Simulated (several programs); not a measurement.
**What each method gives for LiH (rocksalt)**

Measured values to be reproduced:
- volume: 8.508 Å³ an atom (from the lattice constants; cubic cell edge; a printed reference work on rock salt and fluorite crystal structures)

LiH built on the rocksalt prototype, relaxed with r2SCAN in the unnamed code, was computed with several methods. Space group Fm-3m (No. 225), cubic; conventional cell a = 4.006 Å, 8.04 Å³ an atom. Li is surrounded by 6 H at 2.00 Å; H is surrounded by 6 Li at 2.00 Å. No spin polarisation and no zero-point or thermal motion.

Space group Fm-3m (No. 225). a = 4.006 Å, b = 4.006 Å, c = 4.006 Å, α = 90.00°, β = 90.00°, γ = 90.00°

| atom | site | symmetry | x | y | z |
| --- | --- | --- | --- | --- | --- |
| Li | 4a | m-3m | 0.0000 | 0.0000 | 0.0000 |
| H | 4b | m-3m | 0.5000 | 0.0000 | 0.0000 |

Gaps and times are for a single point on this cell; volume and bulk modulus come from each method's own relaxation or energy curve at fixed shape. Times are rough, from shared hosts (Arm Neoverse V1; NVIDIA H100 80GB HBM3), and each method has its own mesh and cell size. Gaps from k meshes are read at a limited set of points (mesh, symmetry points, PBE's band edges), so each method's own least gap may be somewhat smaller. Minimal bases can be far off for gaps. PBE/DZVP lies far from plane-wave PBE here, an effect of basis or sampling. Times of the plane-wave ladder aren't listed, since it ran on unlike processors and cards. GLLB-SC's gap includes the derivative discontinuity. G0W0 is at finite bands, cutoff and mesh. d marks a direct gap, i an indirect one (no mark: not told apart), a dash a value that wasn't computed or didn't pass its checks.

```tsv
method	kind	gap (eV)	own volume (Å³/atom)	bulk modulus (GPa)	atoms computed	processor time
light PBE (260 eV and a coarse mesh)	light plane-wave	2.96 d	–	–	2	0.34 s
PBE	semilocal	2.98 d	8.04	36	2	–
r2SCAN	semilocal	3.63 d	8.04	36	2	–
GLLB-SC (GPAW)	model potential	6.37	–	–	2	–
PBE/single zeta (GPAW)	small basis	4.63 i	–	–	2	–
PBE/SZV (CP2K)	small basis	2.17 i	8.00	43	2	–
PBE/DZVP (CP2K)	small basis	2.53 d	7.84	40	2	–
G0W0@PBE (260 eV screening cutoff)	many-body	4.90	–	–	2	–
G0W0@r2SCAN (180 eV screening cutoff)	many-body	5.32	–	–	2	–
```

Against r2SCAN (3.63 eV) and with closed or daggered gaps left aside, the nearest gap at the points sampled is that of PBE (-0.65 eV) and the farthest that of GLLB-SC (GPAW) (+2.74 eV). r2SCAN is only a yardstick of convenience: semilocal gaps usually lie below measured ones, which GLLB-SC and hybrids aim to mend.

Volumes against r2SCAN's: PBE 0.0 %, PBE/SZV (CP2K) -0.4 %, PBE/DZVP (CP2K) -2.4 %.

Comparison with experiment:
- Volume, measured 8.508 Å³ an atom: PBE -5.6 %, r2SCAN -5.6 %, PBE/SZV (CP2K) -6.0 %, PBE/DZVP (CP2K) -7.8 %.
The calculations are for a static lattice; samples hold vibrations, temperature and, in optical gaps, excitons. A measured value is shown where most reports agree with it, and only for the quantities listed.
